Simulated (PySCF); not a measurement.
# SbH3 (SMILES [H][Sb]([H])[H]): levels of theory compared

We compute a comparison of 6 runs (B2PLYP/STO-6G, M06-2X/STO-6G, wB97X-V/STO-6G, UMP2/STO-6G, NEVPT2(2,2)/STO-6G, UCCSD(T)/STO-6G) of SbH3. The job is set up through a Python script.

The calculation is run with PySCF 2.14.0.

3 further runs of the same task are left out: 3 set aside as unsound or not needed.

**What is known from experiment.**

The values are for the gas and come from reference works. The best established concern the shape of the molecule, a threefold-symmetric pyramid with bond angles close to 90°. Microwave spectroscopy gives an Sb–H bond length of 1.704 Å and an H–Sb–H angle of 91.6° [6]. Other compiled bond lengths are 1.7073 ± 0.0025 Å [5] and, as an effective ground-state (r₀) length, 1.71 Å [4]. Other compiled angles are 91.5° [9] and 91.7° [8]. Among these values the lengths span 0.006 Å and the angles 0.2°. The compiled rotational constant is 2.94 cm⁻¹ [4]. It fits this geometry if it refers to rotation about an axis perpendicular to the threefold axis; the constant about the threefold axis itself would be near 2.8 cm⁻¹.

The four fundamentals are equally well placed. Infrared/Raman spectroscopy of the gas puts the symmetric Sb–H stretch ν₁ at 1891 cm⁻¹ and the degenerate stretch ν₃ at 1894 cm⁻¹, so the two nearly coincide [12]. The same source gives 782 cm⁻¹ for the symmetric deformation ν₂ and 831 cm⁻¹ for the degenerate deformation ν₄ [12]. The compiled values 781.5 and 830.9 cm⁻¹ [10] are the same to within rounding. In SbD₃, ν₄ falls to 593 cm⁻¹ [11], lower by a factor of about 1.4, as expected for a motion carried almost wholly by the light atoms.

The first ionisation energy is 9.54 ± 0.03 eV [7], and the ultraviolet absorption has a maximum at 197 nm [13], or about 6.3 eV. The bond dissociation energy for H₂Sb–H is given as 288.3 kJ/mol [13]; the source heads it as a well depth, but it appears to be a dissociation enthalpy near 298 K. Against a static calculation, anharmonicity places the observed stretching fundamentals some 70 cm⁻¹ below the harmonic wavenumbers, and zero-point energy places the H₂Sb–H dissociation energy at 0 K roughly 20 kJ/mol below the well depth; the enthalpy at 298 K lies roughly 6 kJ/mol above the 0 K value.

The electric dipole moment is small. A compiled value of 0.116 D goes back to work of 1951 [15], and the 0.12 D given elsewhere [14] agrees with it to two figures.

The nuclear quadrupole coupling constants e²Qq are also old, from work of 1955. For SbH₃ they are 458.7 ± 0.8 MHz for ¹²¹Sb and 586.0 ± 0.8 MHz for ¹²³Sb [15]. For SbD₃ they are 465.4 ± 0.8 and 592.8 ± 0.8 MHz [15]. Deuteration thus raises the constant by nearly 7 MHz for either nucleus, well beyond the quoted uncertainties. In both species the ¹²³Sb constant is larger by rather more than a quarter, in keeping with the larger quadrupole moment of that nucleus.

The least settled quantity here is the enthalpy of formation of the gas from the elements. The compiled values of 34.681 kcal/mol at 298.15 K [1] and 145.11 kJ/mol [3] are the same figure in different units. Another compiled value at 298.15 K is 34 kcal/mol [2], lower by about 0.7 kcal/mol, which is more than rounding explains.

Sources

[1] a printed reference work, on standard thermochemical properties of inorganic compounds
[2] a printed reference work, on standard thermodynamic data of elements and inorganic compounds
[3] a printed reference work, on standard thermodynamic data of inorganic and small organic substances
[4] a printed reference work, on rotational constants and geometries of four-atomic molecules
[5] a printed reference work, on bonding and structure of organoarsenic and organoantimony compounds
[6] a printed reference work, on gas-phase molecular structures of inorganic molecules
[7] a printed reference work, on ionisation energies of gas-phase atoms and small molecules
[8] a printed reference work, on bond lengths and angles of gas-phase molecules
[9] a printed reference work, on XH stretching frequencies of simple hydrides
[10] a printed reference work, on vibrational frequencies and rotational constants of small molecules
[11] a printed reference work, on vibrational frequencies of pyramidal XH3 molecules
[12] a printed reference work, on spectroscopy and analysis of organoarsenic and related compounds
[13] a printed reference work, on structure and properties of AH3 type molecules
[14] a printed reference work, on dielectric and dipole properties of inorganic substances
[15] a printed reference work, on properties of arsenic, antimony and bismuth trihydrides

The runs below aren't set against these values.

### 1 The structure to begin with

The species is SbH3 (4 atoms), meant as a singlet with charge 0. As SMILES, `[H][Sb]([H])[H]`. The Sb1–H3 distance was set to 3.707 Å, away from the relaxed value. At this shape a bond of the SMILES string is far longer than usual.

Bond lengths: Sb1–H2 1.686 Å, Sb1–H4 1.686 Å. Angles: H2–Sb1–H4 88.6°.

### 2 The energy at B2PLYP/STO-6G (run 1)

File input.xyz:

```xyz
4
H3Sb
Sb     0.776138    -1.414085     1.953411
H      2.144338    -1.452005     0.969701
H     -0.656650     1.191140    -0.261420
H      0.080758    -2.588185     0.962611
```

File input.py:

```python
from pyscf import gto, dft, mp

mol = gto.Mole()
mol.atom = 'input.xyz'
mol.verbose = 3
mol.max_memory = 1860
mol.basis = 'sto-6g'
mol.build()

mf = dft.RKS(mol)
mf.xc = '0.53*HF + 0.47*B88, 0.73*LYP'
mf.grids.level = 5
mf.conv_tol = 1e-10
mf.kernel()
if not mf.converged:
    mf = mf.newton().run(mf.mo_coeff, mf.mo_occ)

pt = mp.MP2(mf, frozen=18).run()
e_final = mf.e_tot + 0.27 * pt.e_corr
print('PT2 part  %.8f' % (0.27 * pt.e_corr))
print(f'total energy: {e_final:.8f} hartree')
```

Command:

```bash
$ OMP_NUM_THREADS=1 python input.py
```

Standard output:

```text
converged SCF energy = -6286.85096189407
E(RMP2) = -6287.10127568437  E_corr = -0.250313790301736
E(SCS-RMP2) = -6287.15048674889  E_corr = -0.299524854821358
PT2 part  -0.06758472
total energy: -6286.91854662 hartree
```

Run time: 11 s. Hardware: 1 thread of Arm Neoverse N1, shared host; peak memory 0.24 GiB.

### 3 A single-point energy at M06-2X/STO-6G (run 2)

input.xyz, as its differences from that of step 2:

```diff
@@ -1,3 +1,3 @@
 4
-H3Sb
+
 Sb     0.776138    -1.414085     1.953411
```

File job.py:

```python
from pyscf import gto, dft

system = gto.Mole()
system.atom = 'input.xyz'
system.spin = 0
system.max_memory = 1860
system.basis = 'sto-6g'
system.verbose = 3
system.build()

mf = dft.RKS(system, xc='m06-2x')
mf.grids.level = 5
mf.conv_tol = 1e-10
mf.kernel()
if not mf.converged:
    mf = mf.newton().run(mf.mo_coeff, mf.mo_occ)

energy = mf.e_tot
print('Final energy', energy)
```

Command:

```bash
$ OMP_NUM_THREADS=1 python job.py
```

Standard output:

```text
converged SCF energy = -6287.6423989367
Final energy -6287.642398936696
```

Wall time 13 s (1 thread of Arm Neoverse N1, shared host); peak memory 0.24 GiB.

### 4 The energy at wB97X-V/STO-6G (run 3)

File calc.py:

```python
from pyscf import gto, dft

system = gto.M(
    atom='''
Sb       0.776138      -1.414085       1.953411
H        2.144338      -1.452005       0.969701
H       -0.656650       1.191140      -0.261420
H        0.080758      -2.588185       0.962611
''',
    max_memory=1860,
    basis='sto-6g',
    verbose=4,
)

myscf = dft.RKS(system)
myscf.xc = 'wb97x-v'
myscf.conv_tol = 1e-10
myscf.nlcgrids.level = 1
myscf.grids.level = 5
myscf.kernel()
if not myscf.converged:
    myscf = myscf.newton().run(myscf.mo_coeff, myscf.mo_occ)

e_tot = myscf.e_tot
print('E = %.10f Eh' % e_tot)
```

Command:

```bash
$ OMP_NUM_THREADS=1 python calc.py
```

Standard output:

```text
PySCF version 2.14.0

[... 107 lines left out ...]
converged SCF energy = -6287.10822299039
E = -6287.1082229904 Eh
```

Run time: 80 s. Hardware: 1 thread of Arm Neoverse N1, shared host; peak memory 0.23 GiB.

Runs 4 to 5 aren't shown in full; the table further down has their settings and results.

### 5 A single-point energy at UCCSD(T)/STO-6G (run 6)

File mol.xyz:

```xyz
4

Sb     0.776138    -1.414085     1.953411
H      2.144338    -1.452005     0.969701
H     -0.656650     1.191140    -0.261420
H      0.080758    -2.588185     0.962611
```

File calc.py:

```python
from pyscf import gto, scf, cc

mol = gto.M(
    atom='mol.xyz',
    verbose=3,
    max_memory=1860,
    basis='sto-6g',
)

calc0 = scf.UHF(mol)
calc0.conv_tol = 1e-10
calc0.kernel()
if not calc0.converged:
    calc0 = calc0.newton().run(calc0.mo_coeff, calc0.mo_occ)
for _ in range(3):
    mo, _, stable, _ = calc0.stability(return_status=True)
    if stable:
        break
    calc0.kernel(calc0.make_rdm1(mo, calc0.mo_occ))

mycc = cc.CCSD(calc0, frozen=18)
mycc.kernel()
e_t = mycc.ccsd_t()
e_final = mycc.e_tot + e_t
print('E(%s) = %.9f' % ('CCSD(T)', e_final))
```

Command:

```bash
$ OMP_NUM_THREADS=1 python calc.py
```

Standard output:

```text
converged SCF energy = -6285.09595606129  <S^2> = 2.9189096e-11  2S+1 = 1
<class 'pyscf.scf.uhf.UHF'> wavefunction has an internal instability
converged SCF energy = -6285.28179806132  <S^2> = 1.0061459  2S+1 = 2.2415583
<class 'pyscf.scf.uhf.UHF'> wavefunction is stable in the internal stability analysis
E(UCCSD) = -6285.322170331458  E_corr = -0.0403722701385356
UCCSD(T) correction = -0.00010098915588862
E(CCSD(T)) = -6285.322271321
```

It took 3.9 s on 1 thread of Arm Neoverse N1, shared host; peak memory 0.12 GiB.

### 6 All runs side by side

| run | level | frozen core orbitals | nlc grid | energy (Eh) | dipole moment (D) of the reference | HOMO energy (eV) | LUMO energy (eV) | wall time |
| --- | --- | --- | --- | --- | --- | --- | --- | --- |
| 1 | B2PLYP/STO-6G | 18 | – | -6286.918547 | 1.43 | -3.70 | -0.80 | 11 s |
| 2 | M06-2X/STO-6G | – | – | -6287.642399 | 1.21 | -4.02 | -1.12 | 13 s |
| 3 | wB97X-V/STO-6G | – | 1 | -6287.108223 | 1.36 | -4.96 | -0.18 | 80 s |
| 4 | UMP2/STO-6G | 18 | – | -6285.307360 | 0.93 | -6.56 | 4.12 | 3.3 s |
| 5 | NEVPT2(2,2)/STO-6G | – | – | -6285.308365 | 1.59 | -4.09 | 0.88 | 3.3 s |
| 6 | UCCSD(T)/STO-6G | 18 | – | -6285.322271 | 0.93 | -6.56 | 4.12 | 3.9 s |

### 7 What came out

```
                                           quantity           value
                                run 6: total energy  -6285.32227 Eh
        run 6: dipole moment (Hartree–Fock density)          0.93 D
         run 6: HOMO energy (Hartree–Fock orbitals)        -6.56 eV
         run 6: LUMO energy (Hartree–Fock orbitals)         4.12 eV
       run 6: HOMO–LUMO gap (Hartree–Fock orbitals)        10.68 eV
run 6: correlation energy (18 core orbitals frozen)       -40.5 mEh
                              run 6: (T) correction       -0.10 mEh
           run 6: ⟨S²⟩ of the reference determinant           1.006
                               run 6: T1 diagnostic           0.005
```

What this shows: Over runs 1, 2, 3 the dipole moment (its size) runs from 1.21 D (M06-2X/STO-6G) to 1.43 D (B2PLYP/STO-6G). A double hybrid's value is that of its SCF part. Over runs 1, 2, 3 the HOMO–LUMO gap runs from 2.90 eV (M06-2X/STO-6G) to 4.78 eV (wB97X-V/STO-6G). Totals of different functionals can't be ranked against each other. In runs 1, 2, 3, 4, 5, 6 the basis is minimal, so the values are rough. In runs 1, 2, 3 a closed-shell determinant meets a far-stretched bond, which it describes badly. In runs 1, 2, 3, 4, 5, 6 relativity is left out where basis or elements ask for it. Spin contamination of the reference: run 4 ⟨S²⟩ = 1.01, run 6 ⟨S²⟩ = 1.01. Where it is this large, the reference is a mixture of spin states, and values that rest on it are in doubt. All runs together took 1.9 min, the longest 80 s.
